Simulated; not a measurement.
# MnO: relaxing cell and atoms and phonons, part 2 of 3

Aim: for MnO, 3 runs in a chain (relaxing cell and atoms and phonons).

DFT LDA, scalar-relativistic, plane waves, PAW. The steps go on from the part before.

### Step 3. Phonons

It takes the final geometry of step 2.

input.yaml reads:

```yaml
crystal:
  lattice:
    - [1.9971312758, 1.9971312758, 4.1954443106]
    - [4.1954443106, 1.9971312758, 1.9971312758]
    - [1.9971312758, 4.1954443106, 1.9971312758]
  atoms:
    - { symbol: Mn, position: [0.0, 0.0, 0.0], spin: 5.0 }
    - { symbol: Mn, position: [0.5, 0.5, 0.5], spin: -5.0 }
    - { symbol: O, position: [0.25, 0.25, 0.25] }
    - { symbol: O, position: [0.75, 0.75, 0.75] }
magnetization:
  spin_polarized: true
scf:
  occupations: { method: fixed }
output:
  populations: true
hamiltonian:
  xc: lda
phonons:
  method: fd
  supercell: [1, 1, 1]
  rigid_motions: translations
  eigenvectors: true
kpoints:
  mp_grid: { grid: [10, 10, 10] }
```

On the command line:

```console
dft run input.yaml --threads 4 --pin off --max-ram 10240MiB --backend cpu --events-out ev --progress --plain --runs-dir out
```

Output:

```text
Warning: RAYON_NUM_THREADS=4 ignored (pool sized by the plan → 4); use --threads N
Engine: dft, x86_64-unknown-linux-gnu
Pseudopotentials: kind: paw
Pseudopotential: Mn, paw, valence charge 15, recommended cutoff 420 eV (normal), Mn.paw
Pseudopotential: O, paw, valence charge 6, recommended cutoff 420 eV (normal), O.paw
Functional definition: SPW92
  exchange = slater_x
  correlation = pw_c
Crystal: 4 atoms, lattice volume = 39.577 Å³
Basis set: ecut = 420 eV, 783 PW (Γ)
Bands: 32, of which v1, the nominal top of the filled ones, is band 21 counted from 1 (20 counted from 0)
Symmetry: 12 space group operations
Space group: R-3m (ITA 166), of the structure as read, at distance tolerance 3.4e-5 Å
Magnetic group: BNS 166.102 (UNI 1332), of the structure as read, at distance tolerance 3.4e-5 Å
k-points: 116 of 1000
Non-local potential: Mn, projectors of the file, l = 0: 3, l = 1: 2, l = 2: 3, l = 3: 1
Non-local potential: O, projectors of the file, l = 0: 2, l = 1: 2, l = 2: 1
PAW form: soft (Blöchl's): semilocal exchange-correlation on the pseudo side does not see the compensation charge
PAW frozen core: Mn, regenerated for the run's functional, and the local potential with it (the file was generated under x = pbe(κ = 0.804, μ = 0.2195149727645171), c = pbe(β = 0.06672455060314922))
PAW frozen core: O, regenerated for the run's functional, and the local potential with it (the file was generated under x = pbe(κ = 0.804, μ = 0.2195149727645171), c = pbe(β = 0.06672455060314922))
PAW one-centre angular grid: Mn, 590 points (default); XC on 64 Gauss nodes
PAW one-centre angular grid: O, 110 points (default); XC on 64 Gauss nodes
Initial density: superposition of atomic densities (chi_scale 0.1, normalization cell, long waves kept (reshape's long-wave potential 0.00 eV rms))
Starting moments: Σ|m| = 10 μB on 2 of 4 sites
Starting magnetic order: antiferromagnet; a translation exchanges its spin sublattices: spin-degenerate at every k-point
Initial wavefunctions: pseudopotential atomic-orbital guess
Functional: x = slater, c = lda
SCF 1 converged in 10 iterations: F = -8792.218656 eV  dr2 = 3.61e-9
a single point of the input's cell can leave the moments in the input for a lower state (scf.lower_state_search): this run first made a single point of its cell. This run's own SCFs start from the density of the state that the single point found, with the moments in the input. The single point stayed on the moments in the input.
Initial density: read from a saved state, or passed on in memory by an earlier SCF of this step, an earlier step, the calling program or the single point that the run made first
Stability of the state it starts from, as read at its close in the collinear treatment: not read negative (Ritz values of 1 − χ₀K, real part plus size of imaginary part, from 0.82 to 1.0, by its mixing steps under the symmetry group of the SCF that read it); its run was given moments
Starting moments: Σ|m| = 10 μB on 2 of 4 sites; this step starts from the density that it was given
iter 1 solved again at ethr=1.38e-9 eV; its pass at ethr=3.10e-3 eV (dr2=5.78e-7 eV) is discarded
SCF iter   1: F=—  HF=-8792.218656 eV  |F-HF|=—  |Δ(HF+E_count)|=         —  Δρ=2.47e-6 (↑2.47e-6 ↓2.47e-6)  dr2=3.61e-9  dr2_m=7.29e-10  M=0.000 μB ∫|m|=8.619 μB  β_m=0.30  ethr=1.38e-9  ⟨swp⟩=3.8  Hψ=21207  notcnv=0  defer=899
preconditioner: auto → none  [insulator: Δε(μ)=0.583 eV  Ē_g=12.410 eV  n_scr=16 (ndim 8)  ℏωp=30.1 eV  f_vac=0.000  ε∞_Penn≈6.9]
SCF iter   2: F=—  HF=-8792.218656 eV  |F-HF|=—  |Δ(HF+E_count)|=   2.09e-9  Δρ=1.72e-6 (↑1.72e-6 ↓1.72e-6)  dr2=3.58e-10  dr2_m=9.10e-10  M=0.000 μB ∫|m|=8.619 μB  β_m=0.36  ethr=8.60e-12  ⟨swp⟩=2.0  Hψ=5547  notcnv=0  defer=899
SCF iter   3: F=—  HF=-8792.218656 eV  |F-HF|=—  |Δ(HF+E_count)|=  1.27e-11  Δρ=1.25e-6 (↑1.25e-6 ↓1.25e-6)  dr2=5.77e-11  dr2_m=5.51e-10  M=0.000 μB ∫|m|=8.619 μB  β_m=0.62  ethr=1.00e-12  ⟨swp⟩=8.9  Hψ=19042  notcnv=0
SCF iter   4: F=—  HF=-8792.218656 eV  |F-HF|=—  |Δ(HF+E_count)|=  2.00e-10  Δρ=6.98e-7 (↑6.98e-7 ↓6.98e-7)  dr2=4.70e-10  dr2_m=4.43e-11  M=0.000 μB ∫|m|=8.619 μB  β_m=0.59  ethr=1.00e-12  ⟨swp⟩=4.0  Hψ=10761  notcnv=0
SCF iter   5: F=-8792.218656 eV  HF=-8792.218656 eV  |F-HF|=1.82e-12  |Δ(HF+E_count)|=  9.09e-11  Δρ=3.57e-8 (↑3.57e-8 ↓3.57e-8)  dr2=2.72e-13  dr2_m=3.56e-13  M=0.000 μB ∫|m|=8.619 μB  ethr=1.00e-12  ⟨swp⟩=2.3  Hψ=11082  notcnv=0
SCF 2 converged in 5 iterations: F = -8792.218656 eV  dr2 = 2.72e-13
Symmetry: 2 space group operations
k-points: 282 of 1000 (time reversal used)
Initial density: handed on by an earlier stage of this run
Initial wavefunctions: those handed on with the density
iter 1 solved again at ethr=8.06e-8 eV; its pass at ethr=3.10e-3 eV (dr2=3.38e-5 eV) is discarded
SCF iter   1: F=—  HF=-8792.218672 eV  |F-HF|=—  |Δ(HF+E_count)|=         —  Δρ=1.97e-4 (↑1.90e-4 ↓1.97e-4)  dr2=4.81e-5  dr2_m=7.52e-7  M=0.000 μB ∫|m|=8.619 μB  β_m=0.30  ethr=8.06e-8  ⟨swp⟩=2.0  Hψ=67028  notcnv=0  defer=3724
preconditioner: auto → none  [insulator: Δε(μ)=0.582 eV  Ē_g=12.408 eV  n_scr=16 (ndim 8)  ℏωp=30.1 eV  f_vac=0.000  ε∞_Penn≈6.9]
SCF iter   2: F=—  HF=-8792.218659 eV  |F-HF|=—  |Δ(HF+E_count)|=   1.34e-5  Δρ=1.09e-4 (↑1.01e-4 ↓1.09e-4)  dr2=1.11e-5  dr2_m=3.92e-7  M=0.000 μB ∫|m|=8.619 μB  β_m=0.40  ethr=8.06e-8  ⟨swp⟩=2.2  Hψ=21667  notcnv=0  defer=2738
SCF iter   3: F=—  HF=-8792.218652 eV  |F-HF|=—  |Δ(HF+E_count)|=   6.57e-6  Δρ=6.70e-5 (↑6.70e-5 ↓6.51e-5)  dr2=4.75e-6  dr2_m=1.57e-7  M=0.000 μB ∫|m|=8.619 μB  β_m=0.34  ethr=2.65e-8  ⟨swp⟩=2.0  Hψ=23112  notcnv=0  defer=2738
SCF iter   4: F=—  HF=-8792.218651 eV  |F-HF|=—  |Δ(HF+E_count)|=   8.22e-7  Δρ=3.69e-5 (↑2.08e-5 ↓3.69e-5)  dr2=1.69e-7  dr2_m=9.82e-8  M=0.000 μB ∫|m|=8.619 μB  β_m=0.59  ethr=1.13e-8  ⟨swp⟩=2.1  Hψ=20548  notcnv=0  defer=2738
SCF iter   5: F=—  HF=-8792.218650 eV  |F-HF|=—  |Δ(HF+E_count)|=   1.46e-6  Δρ=1.58e-5 (↑1.50e-5 ↓1.58e-5)  dr2=4.39e-7  dr2_m=8.13e-9  M=0.000 μB ∫|m|=8.619 μB  β_m=0.59  ethr=4.03e-10  ⟨swp⟩=2.0  Hψ=26834  notcnv=0  defer=2738
SCF iter   6: F=—  HF=-8792.218650 eV  |F-HF|=—  |Δ(HF+E_count)|=   3.25e-8  Δρ=9.61e-6 (↑9.61e-6 ↓9.60e-6)  dr2=1.76e-7  dr2_m=2.90e-9  M=0.000 μB ∫|m|=8.619 μB  β_m=0.45  ethr=4.03e-10  ⟨swp⟩=2.3  Hψ=23351  notcnv=0  defer=2738
SCF iter   7: F=—  HF=-8792.218650 eV  |F-HF|=—  |Δ(HF+E_count)|=   2.09e-8  Δρ=3.39e-6 (↑3.39e-6 ↓3.38e-6)  dr2=2.14e-8  dr2_m=4.77e-10  M=0.000 μB ∫|m|=8.619 μB  β_m=0.66  ethr=4.03e-10  ⟨swp⟩=1.0  Hψ=15310  notcnv=0  defer=2738
SCF iter   8: F=—  HF=-8792.218650 eV  |F-HF|=—  |Δ(HF+E_count)|=   2.80e-9  Δρ=6.77e-7 (↑6.77e-7 ↓6.13e-7)  dr2=6.10e-10  dr2_m=3.17e-11  M=0.000 μB ∫|m|=8.619 μB  β_m=0.72  ethr=5.09e-11  ⟨swp⟩=1.1  Hψ=15367  notcnv=0  defer=2738
SCF iter   9: F=—  HF=-8792.218650 eV  |F-HF|=—  |Δ(HF+E_count)|=  1.27e-11  Δρ=2.41e-7 (↑2.41e-7 ↓1.92e-7)  dr2=5.51e-11  dr2_m=3.05e-12  M=0.000 μB ∫|m|=8.619 μB  β_m=0.55  ethr=1.45e-12  ⟨swp⟩=2.1  Hψ=20412  notcnv=0  defer=2738
SCF iter  10: F=-8792.218650 eV  HF=-8792.218650 eV  |F-HF|=5.46e-12  |Δ(HF+E_count)|=  9.09e-12  Δρ=8.84e-8 (↑4.65e-8 ↓8.84e-8)  dr2=3.17e-12  dr2_m=9.60e-13  M=0.000 μB ∫|m|=8.619 μB  ethr=1.00e-12  ⟨swp⟩=4.1  Hψ=69921  notcnv=0
SCF 3 converged in 10 iterations: F = -8792.218650 eV  dr2 = 3.17e-12
iter 1 solved again at ethr=8.06e-8 eV; its pass at ethr=3.10e-3 eV (dr2=3.38e-5 eV) is discarded
SCF iter   1: F=—  HF=-8792.218672 eV  |F-HF|=—  |Δ(HF+E_count)|=         —  Δρ=1.97e-4 (↑1.97e-4 ↓1.90e-4)  dr2=4.81e-5  dr2_m=7.52e-7  M=0.000 μB ∫|m|=8.619 μB  β_m=0.30  ethr=8.06e-8  ⟨swp⟩=2.0  Hψ=67028  notcnv=0  defer=3724
SCF iter   2: F=—  HF=-8792.218658 eV  |F-HF|=—  |Δ(HF+E_count)|=   1.34e-5  Δρ=1.09e-4 (↑1.09e-4 ↓1.01e-4)  dr2=1.11e-5  dr2_m=3.92e-7  M=0.000 μB ∫|m|=8.619 μB  β_m=0.40  ethr=8.06e-8  ⟨swp⟩=2.2  Hψ=21652  notcnv=0  defer=2738
SCF iter   3: F=—  HF=-8792.218652 eV  |F-HF|=—  |Δ(HF+E_count)|=   6.29e-6  Δρ=6.70e-5 (↑6.51e-5 ↓6.70e-5)  dr2=4.75e-6  dr2_m=1.57e-7  M=0.000 μB ∫|m|=8.619 μB  β_m=0.34  ethr=2.65e-8  ⟨swp⟩=2.0  Hψ=23117  notcnv=0  defer=2738
SCF iter   4: F=—  HF=-8792.218652 eV  |F-HF|=—  |Δ(HF+E_count)|=   1.54e-8  Δρ=3.69e-5 (↑3.69e-5 ↓2.08e-5)  dr2=1.69e-7  dr2_m=9.82e-8  M=0.000 μB ∫|m|=8.619 μB  β_m=0.59  ethr=1.13e-8  ⟨swp⟩=2.1  Hψ=20545  notcnv=0  defer=2738
SCF iter   5: F=—  HF=-8792.218650 eV  |F-HF|=—  |Δ(HF+E_count)|=   2.17e-6  Δρ=1.58e-5 (↑1.58e-5 ↓1.50e-5)  dr2=4.39e-7  dr2_m=8.13e-9  M=0.000 μB ∫|m|=8.619 μB  β_m=0.59  ethr=4.03e-10  ⟨swp⟩=2.0  Hψ=26830  notcnv=0  defer=2738
SCF iter   6: F=—  HF=-8792.218650 eV  |F-HF|=—  |Δ(HF+E_count)|=   3.25e-8  Δρ=9.60e-6 (↑9.60e-6 ↓9.60e-6)  dr2=1.76e-7  dr2_m=2.90e-9  M=0.000 μB ∫|m|=8.619 μB  β_m=0.45  ethr=4.03e-10  ⟨swp⟩=2.3  Hψ=23363  notcnv=0  defer=2738
SCF iter   7: F=—  HF=-8792.218650 eV  |F-HF|=—  |Δ(HF+E_count)|=   2.08e-8  Δρ=3.39e-6 (↑3.38e-6 ↓3.39e-6)  dr2=2.13e-8  dr2_m=4.77e-10  M=0.000 μB ∫|m|=8.619 μB  β_m=0.66  ethr=4.03e-10  ⟨swp⟩=1.0  Hψ=15310  notcnv=0  defer=2738
SCF iter   8: F=—  HF=-8792.218650 eV  |F-HF|=—  |Δ(HF+E_count)|=   2.80e-9  Δρ=6.72e-7 (↑6.15e-7 ↓6.72e-7)  dr2=6.07e-10  dr2_m=3.17e-11  M=0.000 μB ∫|m|=8.619 μB  β_m=0.74  ethr=5.08e-11  ⟨swp⟩=1.1  Hψ=15364  notcnv=0  defer=2738
SCF iter   9: F=—  HF=-8792.218650 eV  |F-HF|=—  |Δ(HF+E_count)|=  2.55e-11  Δρ=2.14e-7 (↑1.64e-7 ↓2.14e-7)  dr2=4.14e-11  dr2_m=2.79e-12  M=0.000 μB ∫|m|=8.619 μB  β_m=0.57  ethr=1.44e-12  ⟨swp⟩=2.0  Hψ=20061  notcnv=0  defer=2738
SCF iter  10: F=-8792.218650 eV  HF=-8792.218650 eV  |F-HF|=3.64e-12  |Δ(HF+E_count)|=  7.28e-12  Δρ=9.59e-8 (↑9.59e-8 ↓5.07e-8)  dr2=4.78e-12  dr2_m=8.65e-13  M=0.000 μB ∫|m|=8.619 μB  ethr=1.00e-12  ⟨swp⟩=4.1  Hψ=69900  notcnv=0
SCF 4 converged in 10 iterations: F = -8792.218650 eV  dr2 = 4.78e-12
iter 1 solved again at ethr=3.95e-8 eV; its pass at ethr=3.10e-3 eV (dr2=1.66e-5 eV) is discarded
SCF iter   1: F=—  HF=-8792.218655 eV  |F-HF|=—  |Δ(HF+E_count)|=         —  Δρ=1.30e-4 (↑1.30e-4 ↓1.29e-4)  dr2=1.59e-5  dr2_m=1.16e-6  M=0.000 μB ∫|m|=8.619 μB  β_m=0.30  ethr=3.95e-8  ⟨swp⟩=2.0  Hψ=62674  notcnv=0  defer=2786
preconditioner: auto → none  [insulator: Δε(μ)=0.572 eV  Ē_g=12.408 eV  n_scr=16 (ndim 8)  ℏωp=30.1 eV  f_vac=0.000  ε∞_Penn≈6.9]
SCF iter   2: F=—  HF=-8792.218658 eV  |F-HF|=—  |Δ(HF+E_count)|=   2.22e-6  Δρ=1.13e-4 (↑1.12e-4 ↓1.13e-4)  dr2=1.58e-5  dr2_m=8.13e-7  M=0.000 μB ∫|m|=8.619 μB  β_m=0.25  ethr=3.80e-8  ⟨swp⟩=2.0  Hψ=20525  notcnv=0  defer=2738
SCF iter   3: F=—  HF=-8792.218650 eV  |F-HF|=—  |Δ(HF+E_count)|=   7.76e-6  Δρ=6.49e-5 (↑6.49e-5 ↓6.48e-5)  dr2=1.84e-6  dr2_m=4.77e-7  M=0.000 μB ∫|m|=8.619 μB  β_m=0.36  ethr=3.77e-8  ⟨swp⟩=1.9  Hψ=16805  notcnv=0  defer=2738
SCF iter   4: F=—  HF=-8792.218649 eV  |F-HF|=—  |Δ(HF+E_count)|=   1.42e-6  Δρ=1.50e-5 (↑1.50e-5 ↓1.50e-5)  dr2=5.94e-8  dr2_m=4.72e-8  M=0.000 μB ∫|m|=8.619 μB  β_m=0.48  ethr=4.38e-9  ⟨swp⟩=2.3  Hψ=20628  notcnv=0  defer=2738
SCF iter   5: F=—  HF=-8792.218649 eV  |F-HF|=—  |Δ(HF+E_count)|=   4.76e-8  Δρ=3.57e-6 (↑3.57e-6 ↓3.24e-6)  dr2=3.32e-9  dr2_m=3.00e-9  M=0.000 μB ∫|m|=8.619 μB  β_m=0.54  ethr=1.42e-10  ⟨swp⟩=2.0  Hψ=22464  notcnv=0  defer=2738
SCF iter   6: F=—  HF=-8792.218649 eV  |F-HF|=—  |Δ(HF+E_count)|=   1.97e-9  Δρ=1.42e-6 (↑5.31e-7 ↓1.42e-6)  dr2=8.36e-10  dr2_m=2.16e-10  M=0.000 μB ∫|m|=8.619 μB  β_m=0.55  ethr=7.91e-12  ⟨swp⟩=2.0  Hψ=22033  notcnv=0  defer=2738
SCF iter   7: F=—  HF=-8792.218649 eV  |F-HF|=—  |Δ(HF+E_count)|=  6.73e-11  Δρ=1.08e-6 (↑1.08e-6 ↓3.84e-7)  dr2=7.65e-10  dr2_m=6.27e-11  M=0.000 μB ∫|m|=8.619 μB  β_m=0.46  ethr=1.99e-12  ⟨swp⟩=2.0  Hψ=22472  notcnv=0  defer=2738
SCF iter   8: F=—  HF=-8792.218649 eV  |F-HF|=—  |Δ(HF+E_count)|=  1.13e-10  Δρ=5.08e-7 (↑5.08e-7 ↓1.60e-7)  dr2=1.26e-10  dr2_m=2.10e-11  M=0.000 μB ∫|m|=8.619 μB  β_m=0.64  ethr=1.82e-12  ⟨swp⟩=1.4  Hψ=16770  notcnv=0  defer=2738
SCF iter   9: F=—  HF=-8792.218649 eV  |F-HF|=—  |Δ(HF+E_count)|=  5.46e-12  Δρ=2.40e-7 (↑2.40e-7 ↓1.71e-7)  dr2=5.65e-11  dr2_m=2.62e-12  M=0.000 μB ∫|m|=8.619 μB  β_m=0.46  ethr=1.00e-12  ⟨swp⟩=1.8  Hψ=19383  notcnv=0  defer=2738
SCF iter  10: F=-8792.218649 eV  HF=-8792.218649 eV  |F-HF|=0.00e0  |Δ(HF+E_count)|=  1.09e-11  Δρ=3.64e-8 (↑3.64e-8 ↓2.90e-8)  dr2=3.54e-13  dr2_m=2.78e-13  M=0.000 μB ∫|m|=8.619 μB  ethr=1.00e-12  ⟨swp⟩=4.0  Hψ=65730  notcnv=0
SCF 5 converged in 10 iterations: F = -8792.218649 eV  dr2 = 3.54e-13
iter 1 solved again at ethr=4.07e-12 eV; its pass at ethr=3.10e-3 eV (dr2=1.71e-9 eV) is discarded
SCF iter   1: F=—  HF=-8792.218649 eV  |F-HF|=—  |Δ(HF+E_count)|=         —  Δρ=1.97e-6 (↑1.95e-6 ↓1.97e-6)  dr2=1.08e-9  dr2_m=7.22e-10  M=0.000 μB ∫|m|=8.619 μB  β_m=0.30  ethr=4.07e-12  ⟨swp⟩=2.2  Hψ=67905  notcnv=0  defer=2738
preconditioner: auto → none  [insulator: Δε(μ)=0.574 eV  Ē_g=12.407 eV  n_scr=16 (ndim 8)  ℏωp=30.1 eV  f_vac=0.000  ε∞_Penn≈6.9]
SCF iter   2: F=—  HF=-8792.218649 eV  |F-HF|=—  |Δ(HF+E_count)|=  7.64e-11  Δρ=1.25e-6 (↑1.25e-6 ↓1.25e-6)  dr2=2.80e-10  dr2_m=3.96e-10  M=0.000 μB ∫|m|=8.619 μB  β_m=0.39  ethr=2.58e-12  ⟨swp⟩=2.0  Hψ=21607  notcnv=0  defer=2738
SCF iter   3: F=—  HF=-8792.218649 eV  |F-HF|=—  |Δ(HF+E_count)|=  3.27e-11  Δρ=8.58e-7 (↑8.45e-7 ↓8.58e-7)  dr2=1.18e-10  dr2_m=1.76e-10  M=0.000 μB ∫|m|=8.619 μB  β_m=0.59  ethr=1.00e-12  ⟨swp⟩=2.1  Hψ=20336  notcnv=0  defer=2738
SCF iter   4: F=—  HF=-8792.218649 eV  |F-HF|=—  |Δ(HF+E_count)|=  4.00e-11  Δρ=1.71e-7 (↑1.71e-7 ↓1.64e-7)  dr2=3.89e-11  dr2_m=5.47e-13  M=0.000 μB ∫|m|=8.619 μB  β_m=0.48  ethr=1.00e-12  ⟨swp⟩=2.1  Hψ=18827  notcnv=0  defer=2738
SCF iter   5: F=-8792.218649 eV  HF=-8792.218649 eV  |F-HF|=3.64e-12  |Δ(HF+E_count)|=  7.28e-12  Δρ=7.01e-8 (↑5.69e-8 ↓7.01e-8)  dr2=2.52e-12  dr2_m=4.06e-13  M=0.000 μB ∫|m|=8.619 μB  ethr=1.00e-12  ⟨swp⟩=4.0  Hψ=65714  notcnv=0
SCF 6 converged in 5 iterations: F = -8792.218649 eV  dr2 = 2.52e-12
SCF converged after 5 iterations
Magnetization: 0.0000 μB (21.0000 up, 21.0000 down)
Absolute magnetization: 8.6202 μB (∫|ρ↑−ρ↓|, with the PAW one-centre terms)
Spin contamination: 4.4769 ħ² per cell (⟨S²⟩ above its minimum at these occupations)
Per-site moments (μB) at R_I (Å): [(3.8412937804231273, 0.8865429090113571), (-3.8412937804231273, 0.8865429090113571), (-3.748087360844263e-16, 0.8865429090113571), (3.540576468755997e-16, 0.8865429090113571)]
Free energy (F): -8792.218656 eV
Harris-Foulkes:  -8792.218656 eV  (|F-HF|=1.82e-12)
Internal energy: -8792.218656 eV  (E = F + TS)
E sigma→0 (E₀):  -8792.218656 eV
Fermi energy:    14.526829 eV
--- Per-component energies (eV) ---
  E_band       = -431.508780
  E_kinetic    = 952.730929
  E_local      = -4223.756825  (includes V_loc(G=0)·N_el)
  E_nonlocal   = 615.281449
  E_hartree    = 1693.669971
  E_xc         = -366.831494
  E_vxc        = -471.939428  (∫ρ·V_xc dr)
  E_paw        = -2792.679534  (= ΣΔE_a)
  E_vpaw       = -691.169744  (= ΣTr[D̂ρ^β])
  E_aug_tail   = 0.004901  (compensation charges beyond the density's cutoff)
  E_ewald      = -4671.599801
  E_core_change = 0.961749  (= ΣΔE_core)
  E_smearing   = -0.000000  (= −TS)
  E_closure    = -0.000000  (closes the sum)
  Σ components = -8792.218656   (vs F -8792.218656, Δ=0.00e0)
--- Forces (eV/Å), atoms counted from 1 ---
  atom   1  Mn    -0.00000000     0.00000000    -0.00000000
  atom   2  Mn     0.00000000     0.00000000     0.00000000
  atom   3  O     -0.00000000    -0.00000000    -0.00000000
  atom   4  O      0.00000000     0.00000000     0.00000000
  max |Σ_I F_I| component: 1.26e-28 eV/Å
--- Band table (eV; the first three rows and the last of 232) ---
  k-point 0 ↑: bands = ["-65.8025", "-61.3819", "-34.9708", "-34.8932", "-34.8932", "-30.6661", "-30.6012", "-30.6012", "-5.6857", "-4.2430", "6.3320", "8.4098", "8.4098", "10.8516", "10.8516", "11.2660", "12.1107", "12.1107", "12.5615", "13.6168", "13.6168", "15.5167", "16.0321", "16.0321", "16.2922", "17.9699", "17.9699", "18.7573", "25.1257", "27.0192", "27.0192", "29.4460"]
  k-point 1 ↑: bands = ["-65.8020", "-61.3812", "-34.9698", "-34.8991", "-34.8946", "-30.6648", "-30.6088", "-30.6030", "-5.5921", "-4.2562", "6.4960", "8.3847", "8.4508", "10.0994", "10.5727", "10.9342", "12.2011", "12.3379", "12.6675", "13.6804", "13.9070", "15.8632", "16.0705", "16.0827", "16.3493", "17.6228", "17.9293", "19.5526", "25.0181", "26.4094", "27.3017", "28.7379"]
  k-point 2 ↑: bands = ["-65.8005", "-61.3795", "-34.9671", "-34.9145", "-34.8983", "-30.6617", "-30.6286", "-30.6076", "-5.3397", "-4.2868", "6.9266", "8.2822", "8.5556", "8.8618", "10.0905", "10.3251", "12.1993", "12.6486", "12.8705", "13.8681", "14.1251", "15.6524", "16.2432", "16.2847", "16.9446", "17.8351", "17.9719", "20.9505", "24.6602", "25.3119", "27.5150", "27.9866"]
  k-point 115 ↓: bands = ["-65.8025", "-61.3819", "-34.9700", "-34.8932", "-34.8932", "-30.6677", "-30.6012", "-30.6012", "-5.0471", "-4.9955", "8.1449", "8.6054", "8.9868", "8.9868", "9.7239", "9.7239", "12.2411", "12.2411", "12.5130", "14.5268", "14.5268", "15.4859", "15.8073", "15.8073", "17.4767", "17.4767", "18.0426", "18.4472", "26.4681", "27.1161", "29.5883", "29.5883"]
--- Phonons: 4 displaced members + reference (amplitude 0.0025 Å, Σ member SCF iterations 35) ---
  symmetry images taken by strict's conditions (phonons.symmetry_images: auto; settled by no image being taken that strict refuses)
  ASR residual: 2.756e-4 → 0.000e0 eV/Å²; symmetrization residual: 5.953e-5 eV/Å²
  largest component of a force at the reference: 1.7e-13 eV/Å
  ASR residual per site (eV/Å²): 1.72e-4 2.76e-4 1.23e-4 1.23e-4
  Γ frequencies (cm⁻¹): -175.18 -175.18 0.00 0.00 0.00 72.34 72.34 138.54 138.54 205.54 300.32 432.11
  density of states and harmonic sums: on the 23×23×23 q-mesh, interpolated from the force constants of a 1×1×1 supercell (no non-analytic term)
  largest difference from the sums on the solved wave vectors: F 3.04e-1 eV, S 3.64e-4 and C_V 9.89e-5 eV/K
  zero-point energy: 0.079506 eV/cell   skipped modes (ω ≤ 0): 4899, of them read as no rigid motion or as one in doubt: 4896 (4.297e0 modes/cell left out, lowest -175.18 cm⁻¹)   left out of the sums: 3.58e-1 of the cell's modes: C_V's classical limit lies that fraction below 3 k_B per atom; for a crystal, a wire or a layer, F and S can be off by more, and a phonons.interpolated_qmesh denser along its periods is the remedy for the sampling
--- Löwdin populations: 4 sites ---
  site symbol       q [e]    m [muB]
     0     Mn     13.9192     4.2813
     1     Mn     13.9192    -4.2813
     2      O      6.9668    -0.0000
     3      O      6.9668    -0.0000
  spilling = 0.005430 (of n_electrons = 42.000000)
```

Wall time 61 s (4 threads of AMD EPYC 7R43 (Zen 3), shared host); peak memory 1.1 GiB.

The optical modes at Γ, the three translations left out (i: imaginary):

```
cm⁻¹    THz  modes
175i  5.25i      2
  72   2.17      2
 139   4.15      2
 206   6.16      1
 300   9.00      1
 432  12.95      1
```

Displacements in the most unstable mode (175i cm⁻¹), eigenvector over the root of the mass, scaled so that the longest move is 1. It is one member of a degenerate level, so its direction within the level is arbitrary.

```
atom      x      y      z
 Mn1   0.24  -0.15  -0.09
 Mn2   0.24  -0.15  -0.09
  O3  -0.81   0.51   0.30
  O4  -0.81   0.51   0.30
```

Displacements in the highest mode (432 cm⁻¹), eigenvector over the root of the mass, scaled so that the longest move is 1.

```
atom      x      y      z
 Mn1   0.00   0.00   0.00
 Mn2   0.00   0.00   0.00
  O3  -0.58  -0.58  -0.58
  O4   0.58   0.58   0.58
```

(Continued in part 3 of 3.)
